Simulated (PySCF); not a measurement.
# TeH2: NMR shieldings, spin-spin couplings, relativistic core levels

Wanted: NMR shieldings, spin-spin couplings, relativistic core levels for TeH2 (`[H][Te][H]`).

Programs: PySCF 2.14.0, with routines of our own; each step states its level. All values are computed. Atoms count from 0.

**What is known from experiment.**

Hydrogen telluride, H₂Te: measured properties of the free molecule

Q: How long is the Te–H bond?
A: Reference works give 1.653 Å for the gas, an r₀ value for the ground state from infrared spectroscopy [1], and 1.658 Å [5]. A third compiled figure, 169 pm [6], is old and too long; the usual length is about 1.66 Å. The two shorter values suit a general check of a computed geometry, but their 0.005 Å difference is not a fine test.

Q: What is the H–Te–H angle?
A: It is close to a right angle. Compiled values for the gas are 90.3° [2] and, for the r₀ structure, 90.2° [4]. An older value of 89.5 ± 1° [3] covers both within its uncertainty.

Q: What are the rotational constants?
A: For the ground vibrational level, a reference work lists A₀ = 6.248, B₀ = 6.097 and C₀ = 3.036 cm⁻¹ [4]. A₀ and B₀ differ by only 0.151 cm⁻¹, so the molecule is close to an oblate symmetric top.

Q: Where does the bending vibration lie?
A: The compiled value for ν₂ in the electronic ground state, X ¹A₁, is 860.79 cm⁻¹, from infrared spectroscopy of the gas [1]. This is an observed, anharmonic frequency; a calculated harmonic one should lie higher, by roughly 2 %.

Q: How much energy removes the first electron?
A: The first ionisation potential is 9.138 eV, a reference-work value taken from the limit of a Rydberg series in the ultraviolet absorption of the gas [1]. The matching calculated quantity is the energy difference between ion and molecule, not an orbital energy.

Sources

[1] a printed reference work, on molecular constants of electronic states of triatomic hydrides
[2] a printed reference work, on bond lengths and angles of gas-phase molecules
[3] a printed reference work, on bond angles and ionic crystal lattice energies
[4] a printed reference work, on rotational constants and geometry of small molecules
[5] a printed reference work, on equilibrium geometries of small hydride molecules
[6] a printed reference work, on bonding and hybridisation in main-group hydrides

This is context; the session makes no direct comparison.

## Step 1: The starting structure

3 atoms, charge 0, multiplicity 1; geometry from: GFN2-xTB.

## Step 2: NMR shieldings: PBE0/pcJ-1 Te:dyall-v2z, spin–orbit

The job: settings as JSON, then the geometry in Å.

```
{"job": {"kind": "hnmr", "xc": "PBE0", "basis": {"default": "pcJ-1", "Te": "dyall-v2z"}, "rel": "so"}, "charge": 0, "multiplicity": 1}
Te     0.004890    -0.008080    -0.787900
H      1.136250    -0.016490     0.401160
H     -1.141140     0.024570     0.386740
```

Level: PBE0/pcJ-1 Te:dyall-v2z GIAO NMR shielding, X2C with spin-orbit coupling, screened-nuclear two-electron part, Gaussian nuclei, gas phase.

The run is started by

```
$ OMP_NUM_THREADS=1 python heavy_run.py task.json out
```

This one command runs all jobs of the session in turn.

Output:

```text
spin-free SCF
coarse grid: 12976 points
cycle   1  E = -6794.6443637984  dE = -3.426e-01  |g| = 2.186e-01  |ddm| = 1.427e+00
cycle   2  E = -6794.6457966311  dE = -1.433e-03  |g| = 1.323e-01  |ddm| = 3.719e-01
cycle   3  E = -6794.6494611854  dE = -3.665e-03  |g| = 6.379e-02  |ddm| = 2.252e-01
cycle   4  E = -6794.6498903121  dE = -4.291e-04  |g| = 9.025e-03  |ddm| = 4.105e-02
cycle   5  E = -6794.6499180267  dE = -2.771e-05  |g| = 5.680e-04  |ddm| = 1.392e-02
cycle   6  E = -6794.6499181156  dE = -8.891e-08  |g| = 2.186e-04  |ddm| = 9.205e-04
final grid: 24792 points
cycle   7  E = -6794.6505641532  dE = -3.275e-06  |g| = 2.656e-03  |ddm| = 4.693e-04
cycle   8  E = -6794.6505641540  dE = -7.885e-10  |g| = 2.375e-04  |ddm| = 3.487e-04
cycle   9  E = -6794.6505641544  dE = -3.874e-10  |g| = 2.423e-04  |ddm| = 3.051e-04
cycle  10  E = -6794.6505641577  dE = -3.274e-09  |g| = 6.778e-06  |ddm| = 1.400e-04
converged SCF energy = -6794.6505641577
two-component SCF
cycle   1  E = -6793.8224208015  dE = -6.794e+03  |FDS-SDF| = 1.134e+02
cycle   2  E = -6795.7368870017  dE = -1.914e+00  |FDS-SDF| = 3.736e-01
cycle   3  E = -6795.7376331426  dE = -7.461e-04  |FDS-SDF| = 1.376e-02
cycle   4  E = -6795.7376757948  dE = -4.265e-05  |FDS-SDF| = 7.478e-03
cycle   5  E = -6795.7376826300  dE = -6.835e-06  |FDS-SDF| = 1.881e-03
cycle   6  E = -6795.7376856383  dE = -3.008e-06  |FDS-SDF| = 6.505e-04
cycle   7  E = -6795.7376860606  dE = -4.222e-07  |FDS-SDF| = 1.397e-04
cycle   8  E = -6795.7376860779  dE = -1.738e-08  |FDS-SDF| = 2.910e-05
converged, E = -6795.7376860779

Field gradients (au) and densities at the nuclei (bohr^-3)
atom        Vxx        Vyy        Vzz        centre      nuclear mean
  0 Te     2.4084     7.1111    -9.5194     224908.109     218097.146
  1 H     -0.0679    -0.0935     0.1614          0.390          0.390
  2 H     -0.0679    -0.0934     0.1613          0.390          0.390
without picture change
  0 Te                         -10.3130                    485640.532

Core orbital energies (eV)
atom   shell        mean    spread
  0 Te 1s       -31665.301   0.000
  0 Te 2s        -4880.070   0.000
  0 Te 3s         -981.521   0.000
  0 Te 4s         -171.180   0.000
  0 Te 5s          -18.075   0.000
  0 Te 2p1/2     -4568.765   0.000
  0 Te 2p3/2     -4294.777   0.031
  0 Te 3p1/2      -853.373   0.000
  0 Te 3p3/2      -801.761   0.088
  0 Te 4p1/2      -126.581   0.000
  0 Te 4p3/2      -116.738   0.246
  0 Te 3d3/2      -576.419   0.086
  0 Te 3d5/2      -565.778   0.114
  0 Te 4d3/2       -45.171   0.329
  0 Te 4d5/2       -43.659   0.422

Shielding tensors (ppm)
atom      isotropic    diamagn.    paramagn.     s11        s22        s33       span
  0 Te     4718.68     4966.94     -248.26    3593.89    5024.97    5537.20    1943.31
  1 H        38.46       28.86        9.60      22.74      41.45      51.21      28.47
  2 H        38.47       28.86        9.61      22.74      41.44      51.21      28.48
```

Run time: 15 s. Hardware: 1 thread of AMD EPYC 7B13, shared host; peak memory 0.64 GiB.

Key values:

```csv
quantity,value
energy from spin-orbit coupling,-1.0871 Eh
```

## Step 3: Spin-spin couplings: PBE0/pcJ-1 Te:dyall-v2z, spin–orbit

The job: settings as JSON, then the geometry in Å.

```
{"job": {"kind": "hj", "xc": "PBE0", "basis": {"default": "pcJ-1", "Te": "dyall-v2z"}, "rel": "so", "atoms": [0]}, "charge": 0, "multiplicity": 1}
Te     0.004890    -0.008080    -0.787900
H      1.136250    -0.016490     0.401160
H     -1.141140     0.024570     0.386740
```

With the program's defaults for keys left out, this is: PBE0/pcJ-1 Te:dyall-v2z indirect spin-spin coupling, X2C with spin-orbit coupling, screened-nuclear two-electron part, Gaussian nuclei, gas phase.

Output:

```text
spin-free SCF
coarse grid: 12976 points
cycle   1  E = -6794.6443637984  dE = -3.426e-01  |g| = 2.186e-01  |ddm| = 1.427e+00
cycle   2  E = -6794.6457966311  dE = -1.433e-03  |g| = 1.323e-01  |ddm| = 3.719e-01
cycle   3  E = -6794.6494611854  dE = -3.665e-03  |g| = 6.379e-02  |ddm| = 2.252e-01
cycle   4  E = -6794.6498903121  dE = -4.291e-04  |g| = 9.025e-03  |ddm| = 4.105e-02
cycle   5  E = -6794.6499180267  dE = -2.771e-05  |g| = 5.680e-04  |ddm| = 1.392e-02
cycle   6  E = -6794.6499181156  dE = -8.891e-08  |g| = 2.186e-04  |ddm| = 9.205e-04
final grid: 24792 points
cycle   7  E = -6794.6505641532  dE = -3.275e-06  |g| = 2.656e-03  |ddm| = 4.693e-04
cycle   8  E = -6794.6505641540  dE = -7.885e-10  |g| = 2.375e-04  |ddm| = 3.487e-04
cycle   9  E = -6794.6505641544  dE = -3.874e-10  |g| = 2.423e-04  |ddm| = 3.051e-04
cycle  10  E = -6794.6505641577  dE = -3.274e-09  |g| = 6.778e-06  |ddm| = 1.400e-04
converged SCF energy = -6794.6505641577
two-component SCF
cycle   1  E = -6793.8224208015  dE = -6.794e+03  |FDS-SDF| = 1.134e+02
cycle   2  E = -6795.7368870017  dE = -1.914e+00  |FDS-SDF| = 3.736e-01
cycle   3  E = -6795.7376331426  dE = -7.461e-04  |FDS-SDF| = 1.376e-02
cycle   4  E = -6795.7376757948  dE = -4.265e-05  |FDS-SDF| = 7.478e-03
cycle   5  E = -6795.7376826300  dE = -6.835e-06  |FDS-SDF| = 1.881e-03
cycle   6  E = -6795.7376856383  dE = -3.008e-06  |FDS-SDF| = 6.505e-04
cycle   7  E = -6795.7376860606  dE = -4.222e-07  |FDS-SDF| = 1.397e-04
cycle   8  E = -6795.7376860779  dE = -1.738e-08  |FDS-SDF| = 2.910e-05
converged, E = -6795.7376860779

Indirect spin-spin couplings
  i        j     bonds      J/Hz   K/1e19 T2/J   anisotropy/Hz
  0 125Te   1   1H    1      158.11      -41.37      -891.3
  0 125Te   2   1H    1      158.28      -41.42      -891.4
```

It took 13 s on 1 thread of AMD EPYC 7B13, shared host; peak memory 0.46 GiB.

In short:

```csv
quantity,value
energy from spin-orbit coupling,-1.0871 Eh
```

## Step 4: Relativistic core levels: PBE0/pcJ-1 Te:dyall-v2z, spin–orbit

The job: settings as JSON, then the geometry in Å.

```
{"job": {"kind": "hxps", "xc": "PBE0", "basis": {"default": "pcJ-1", "Te": "dyall-v2z"}, "rel": "so", "holes": [[0, "3d"], [0, "4d"]]}, "charge": 0, "multiplicity": 1}
Te     0.004890    -0.008080    -0.787900
H      1.136250    -0.016490     0.401160
H     -1.141140     0.024570     0.386740
```

Level: PBE0/pcJ-1 Te:dyall-v2z core ionisation, delta-SCF with one localised hole, X2C with spin-orbit coupling, screened-nuclear two-electron part, Gaussian nuclei, gas phase.

Output:

```text
spin-free SCF
coarse grid: 12976 points
cycle   1  E = -6794.6443637984  dE = -3.426e-01  |g| = 2.186e-01  |ddm| = 1.427e+00
cycle   2  E = -6794.6457966311  dE = -1.433e-03  |g| = 1.323e-01  |ddm| = 3.719e-01
cycle   3  E = -6794.6494611854  dE = -3.665e-03  |g| = 6.379e-02  |ddm| = 2.252e-01
cycle   4  E = -6794.6498903121  dE = -4.291e-04  |g| = 9.025e-03  |ddm| = 4.105e-02
cycle   5  E = -6794.6499180267  dE = -2.771e-05  |g| = 5.680e-04  |ddm| = 1.392e-02
cycle   6  E = -6794.6499181156  dE = -8.891e-08  |g| = 2.186e-04  |ddm| = 9.205e-04
final grid: 24792 points
cycle   7  E = -6794.6505641532  dE = -3.275e-06  |g| = 2.656e-03  |ddm| = 4.693e-04
cycle   8  E = -6794.6505641540  dE = -7.885e-10  |g| = 2.375e-04  |ddm| = 3.487e-04
cycle   9  E = -6794.6505641544  dE = -3.874e-10  |g| = 2.423e-04  |ddm| = 3.051e-04
cycle  10  E = -6794.6505641577  dE = -3.274e-09  |g| = 6.778e-06  |ddm| = 1.400e-04
converged SCF energy = -6794.6505641577
two-component SCF
cycle   1  E = -6793.8224208015  dE = -6.794e+03  |FDS-SDF| = 1.134e+02
cycle   2  E = -6795.7368870017  dE = -1.914e+00  |FDS-SDF| = 3.736e-01
cycle   3  E = -6795.7376331426  dE = -7.461e-04  |FDS-SDF| = 1.376e-02
cycle   4  E = -6795.7376757948  dE = -4.265e-05  |FDS-SDF| = 7.478e-03
cycle   5  E = -6795.7376826300  dE = -6.835e-06  |FDS-SDF| = 1.881e-03
cycle   6  E = -6795.7376856383  dE = -3.008e-06  |FDS-SDF| = 6.505e-04
cycle   7  E = -6795.7376860606  dE = -4.222e-07  |FDS-SDF| = 1.397e-04
cycle   8  E = -6795.7376860779  dE = -1.738e-08  |FDS-SDF| = 2.910e-05
converged, E = -6795.7376860779

Field gradients (au) and densities at the nuclei (bohr^-3)
atom        Vxx        Vyy        Vzz        centre      nuclear mean
  0 Te     2.4084     7.1111    -9.5194     224908.109     218097.146
  1 H     -0.0679    -0.0935     0.1614          0.390          0.390
  2 H     -0.0679    -0.0934     0.1613          0.390          0.390
without picture change
  0 Te                         -10.3130                    485640.532

Core orbital energies (eV)
atom   shell        mean    spread
  0 Te 1s       -31665.301   0.000
  0 Te 2s        -4880.070   0.000
  0 Te 3s         -981.521   0.000
  0 Te 4s         -171.180   0.000
  0 Te 5s          -18.075   0.000
  0 Te 2p1/2     -4568.765   0.000
  0 Te 2p3/2     -4294.777   0.031
  0 Te 3p1/2      -853.373   0.000
  0 Te 3p3/2      -801.761   0.088
  0 Te 4p1/2      -126.581   0.000
  0 Te 4p3/2      -116.738   0.246
  0 Te 3d3/2      -576.419   0.086
  0 Te 3d5/2      -565.778   0.114
  0 Te 4d3/2       -45.171   0.329
  0 Te 4d5/2       -43.659   0.422

hole in 3d5/2 of atom 0
cycle   1  E = -6773.8208948431  dE = -6.774e+03  |FDS-SDF| = 4.654e+00
cycle   2  E = -6774.0578295887  dE = -2.369e-01  |FDS-SDF| = 3.477e+00
cycle   3  E = -6774.4934069092  dE = -4.356e-01  |FDS-SDF| = 1.148e-01
cycle   4  E = -6774.4948289686  dE = -1.422e-03  |FDS-SDF| = 4.959e-02
cycle   5  E = -6774.4953328613  dE = -5.039e-04  |FDS-SDF| = 4.344e-03
cycle   6  E = -6774.4953389445  dE = -6.083e-06  |FDS-SDF| = 5.573e-04
cycle   7  E = -6774.4953390267  dE = -8.214e-08  |FDS-SDF| = 8.192e-05
converged, E = -6774.4953390267
hole in 4d5/2 of atom 0
cycle   1  E = -6793.7946156753  dE = -6.794e+03  |FDS-SDF| = 1.180e+00
cycle   2  E = -6793.8767295708  dE = -8.211e-02  |FDS-SDF| = 1.195e+00
cycle   3  E = -6793.9763215124  dE = -9.959e-02  |FDS-SDF| = 9.354e-02
cycle   4  E = -6793.9776807286  dE = -1.359e-03  |FDS-SDF| = 6.152e-03
cycle   5  E = -6793.9776870617  dE = -6.333e-06  |FDS-SDF| = 2.218e-03
cycle   6  E = -6793.9776889075  dE = -1.846e-06  |FDS-SDF| = 6.977e-04
cycle   7  E = -6793.9776892179  dE = -3.104e-07  |FDS-SDF| = 2.258e-04
cycle   8  E = -6793.9776893030  dE = -8.508e-08  |FDS-SDF| = 6.233e-05
converged, E = -6793.9776893030

Core binding energies (eV)
atom   line    delta-SCF   -orbital   splitting
  0 Te 3d5/2     578.049     565.78    10.641
  0 Te 4d5/2      47.977      43.66     1.511
```

Run time: 12 s. Hardware: 1 thread of AMD EPYC 7B13, shared host; peak memory 0.55 GiB.

Key values:

```csv
quantity,value
energy from spin-orbit coupling,-1.0871 Eh
```

## Step 5: NMR shieldings: PBE0/pcJ-1 Te:dyall-v2z, non-relativistic

The job: settings as JSON, then the geometry in Å.

```
{"job": {"kind": "hnmr", "xc": "PBE0", "basis": {"default": "pcJ-1", "Te": "dyall-v2z"}, "rel": "nr"}, "charge": 0, "multiplicity": 1}
Te     0.004890    -0.008080    -0.787900
H      1.136250    -0.016490     0.401160
H     -1.141140     0.024570     0.386740
```

With the program's defaults for keys left out, this is: PBE0/pcJ-1 Te:dyall-v2z GIAO NMR shielding, non-relativistic, Gaussian nuclei, gas phase.

Output:

```text
non-relativistic SCF
coarse grid: 12976 points
cycle   1  E = -6614.9046916878  dE = -2.184e+02  |g| = 7.986e+00  |ddm| = 2.530e+00
cycle   2  E = -6615.0157028195  dE = -1.110e-01  |g| = 2.196e+00  |ddm| = 8.556e-01
cycle   3  E = -6615.0783132440  dE = -6.261e-02  |g| = 8.417e-01  |ddm| = 8.451e-01
cycle   4  E = -6615.1045495847  dE = -2.624e-02  |g| = 1.137e-01  |ddm| = 4.438e-01
cycle   5  E = -6615.1057341094  dE = -1.185e-03  |g| = 1.109e-02  |ddm| = 1.142e-01
cycle   6  E = -6615.1057738072  dE = -3.970e-05  |g| = 1.969e-03  |ddm| = 2.004e-02
cycle   7  E = -6615.1057752870  dE = -1.480e-06  |g| = 2.158e-04  |ddm| = 2.753e-03
final grid: 24792 points
cycle   8  E = -6615.1059085911  dE = -1.986e-08  |g| = 3.997e-04  |ddm| = 6.111e-04
cycle   9  E = -6615.1059085930  dE = -1.896e-09  |g| = 2.855e-04  |ddm| = 4.032e-04
cycle  10  E = -6615.1059085977  dE = -4.789e-09  |g| = 5.514e-05  |ddm| = 1.994e-04
converged SCF energy = -6615.1059085977
check of the scalar solution
cycle   1  E = -6615.1059085977  dE = -6.615e+03  |FDS-SDF| = 5.514e-05
cycle   2  E = -6615.1059085978  dE = -2.274e-11  |FDS-SDF| = 4.690e-05
converged, E = -6615.1059085978

Field gradients (au) and densities at the nuclei (bohr^-3)
atom        Vxx        Vyy        Vzz        centre      nuclear mean
  0 Te     1.6984     6.3417    -8.0400      98274.131      97924.024
  1 H     -0.0716    -0.0974     0.1689          0.394          0.394
  2 H     -0.0715    -0.0973     0.1689          0.394          0.394

Core orbital energies (eV)
atom   shell        mean    spread
  0 Te 1s       -30488.790   0.000
  0 Te 2s        -4586.231   0.000
  0 Te 3s         -920.029   0.000
  0 Te 4s         -159.038   0.000
  0 Te 5s          -17.236   0.000
  0 Te 2p        -4301.081   0.050
  0 Te 3p         -800.424   0.144
  0 Te 4p         -117.281   0.396
  0 Te 3d         -578.953   0.119
  0 Te 4d          -46.416   0.452

Shielding tensors (ppm)
atom      isotropic    diamagn.    paramagn.     s11        s22        s33       span
  0 Te     3651.39     5364.84    -1713.45    2805.18    3585.76    4563.22    1758.03
  1 H        30.20       29.19        1.01      19.73      23.35      47.53      27.80
  2 H        30.20       29.19        1.01      19.73      23.35      47.52      27.80
```

It took 4.2 s on 1 thread of AMD EPYC 7B13, shared host; peak memory 0.53 GiB.

## Step 6: Spin-spin couplings: PBE0/pcJ-1 Te:dyall-v2z, non-relativistic

The job: settings as JSON, then the geometry in Å.

```
{"job": {"kind": "hj", "xc": "PBE0", "basis": {"default": "pcJ-1", "Te": "dyall-v2z"}, "rel": "nr", "atoms": [0]}, "charge": 0, "multiplicity": 1}
Te     0.004890    -0.008080    -0.787900
H      1.136250    -0.016490     0.401160
H     -1.141140     0.024570     0.386740
```

Method: PBE0/pcJ-1 Te:dyall-v2z indirect spin-spin coupling, non-relativistic, Gaussian nuclei, gas phase.

Output:

```text
non-relativistic SCF
coarse grid: 12976 points
cycle   1  E = -6614.9046916878  dE = -2.184e+02  |g| = 7.986e+00  |ddm| = 2.530e+00
cycle   2  E = -6615.0157028195  dE = -1.110e-01  |g| = 2.196e+00  |ddm| = 8.556e-01
cycle   3  E = -6615.0783132440  dE = -6.261e-02  |g| = 8.417e-01  |ddm| = 8.451e-01
cycle   4  E = -6615.1045495847  dE = -2.624e-02  |g| = 1.137e-01  |ddm| = 4.438e-01
cycle   5  E = -6615.1057341094  dE = -1.185e-03  |g| = 1.109e-02  |ddm| = 1.142e-01
cycle   6  E = -6615.1057738072  dE = -3.970e-05  |g| = 1.969e-03  |ddm| = 2.004e-02
cycle   7  E = -6615.1057752870  dE = -1.480e-06  |g| = 2.158e-04  |ddm| = 2.753e-03
final grid: 24792 points
cycle   8  E = -6615.1059085911  dE = -1.986e-08  |g| = 3.997e-04  |ddm| = 6.111e-04
cycle   9  E = -6615.1059085930  dE = -1.896e-09  |g| = 2.855e-04  |ddm| = 4.032e-04
cycle  10  E = -6615.1059085977  dE = -4.789e-09  |g| = 5.514e-05  |ddm| = 1.994e-04
converged SCF energy = -6615.1059085977
two-component SCF
cycle   1  E = -6615.1059085977  dE = -6.615e+03  |FDS-SDF| = 5.514e-05
cycle   2  E = -6615.1059085978  dE = -2.728e-11  |FDS-SDF| = 4.689e-05
converged, E = -6615.1059085978

Indirect spin-spin couplings
  i        j     bonds      J/Hz   K/1e19 T2/J   anisotropy/Hz
  0 125Te   1   1H    1      -64.82       16.96      -707.1
  0 125Te   2   1H    1      -64.67       16.92      -707.3
```

Wall time 8.4 s (1 thread of AMD EPYC 7B13, shared host); peak memory 0.44 GiB.

## Step 7: NMR shieldings: PBE0/pcJ-1 Te:dyall-v2z, spin-free

The job: settings as JSON, then the geometry in Å.

```
{"job": {"kind": "hnmr", "xc": "PBE0", "basis": {"default": "pcJ-1", "Te": "dyall-v2z"}, "rel": "sf"}, "charge": 0, "multiplicity": 1}
Te     0.004890    -0.008080    -0.787900
H      1.136250    -0.016490     0.401160
H     -1.141140     0.024570     0.386740
```

With the program's defaults for keys left out, this is: PBE0/pcJ-1 Te:dyall-v2z GIAO NMR shielding, spin-free X2C, Gaussian nuclei, gas phase.

Output:

```text
spin-free SCF
coarse grid: 12976 points
cycle   1  E = -6794.6443637984  dE = -3.426e-01  |g| = 2.186e-01  |ddm| = 1.427e+00
cycle   2  E = -6794.6457966311  dE = -1.433e-03  |g| = 1.323e-01  |ddm| = 3.719e-01
cycle   3  E = -6794.6494611854  dE = -3.665e-03  |g| = 6.379e-02  |ddm| = 2.252e-01
cycle   4  E = -6794.6498903121  dE = -4.291e-04  |g| = 9.025e-03  |ddm| = 4.105e-02
cycle   5  E = -6794.6499180267  dE = -2.771e-05  |g| = 5.680e-04  |ddm| = 1.392e-02
cycle   6  E = -6794.6499181156  dE = -8.891e-08  |g| = 2.186e-04  |ddm| = 9.205e-04
final grid: 24792 points
cycle   7  E = -6794.6505641532  dE = -3.275e-06  |g| = 2.656e-03  |ddm| = 4.693e-04
cycle   8  E = -6794.6505641540  dE = -7.885e-10  |g| = 2.375e-04  |ddm| = 3.487e-04
cycle   9  E = -6794.6505641544  dE = -3.874e-10  |g| = 2.423e-04  |ddm| = 3.051e-04
cycle  10  E = -6794.6505641577  dE = -3.274e-09  |g| = 6.778e-06  |ddm| = 1.400e-04
converged SCF energy = -6794.6505641577
check of the scalar solution
cycle   1  E = -6794.6505641577  dE = -6.795e+03  |FDS-SDF| = 6.778e-06
cycle   2  E = -6794.6505641577  dE =  3.638e-12  |FDS-SDF| = 5.730e-06
converged, E = -6794.6505641577

Field gradients (au) and densities at the nuclei (bohr^-3)
atom        Vxx        Vyy        Vzz        centre      nuclear mean
  0 Te     2.3909     7.1332    -9.5241     224745.265     217934.182
  1 H     -0.0679    -0.0936     0.1615          0.390          0.390
  2 H     -0.0678    -0.0936     0.1614          0.390          0.390
without picture change
  0 Te                         -10.3251                    485658.133

Core orbital energies (eV)
atom   shell        mean    spread
  0 Te 1s       -31666.961   0.000
  0 Te 2s        -4880.455   0.000
  0 Te 3s         -981.640   0.000
  0 Te 4s         -171.220   0.000
  0 Te 5s          -18.087   0.000
  0 Te 2p        -4382.533   0.051
  0 Te 3p         -818.357   0.146
  0 Te 4p         -119.911   0.403
  0 Te 3d         -570.092   0.125
  0 Te 4d          -44.285   0.482

Shielding tensors (ppm)
atom      isotropic    diamagn.    paramagn.     s11        s22        s33       span
  0 Te     3620.71     5416.52    -1795.81    2744.36    3592.26    4525.52    1781.16
  1 H        30.05       28.78        1.27      19.59      23.53      47.03      27.44
  2 H        30.05       28.78        1.27      19.59      23.53      47.03      27.44
```

Run time: 5.5 s. Hardware: 1 thread of AMD EPYC 7B13, shared host; peak memory 0.53 GiB.

(Part 1 of 2 ends here.)
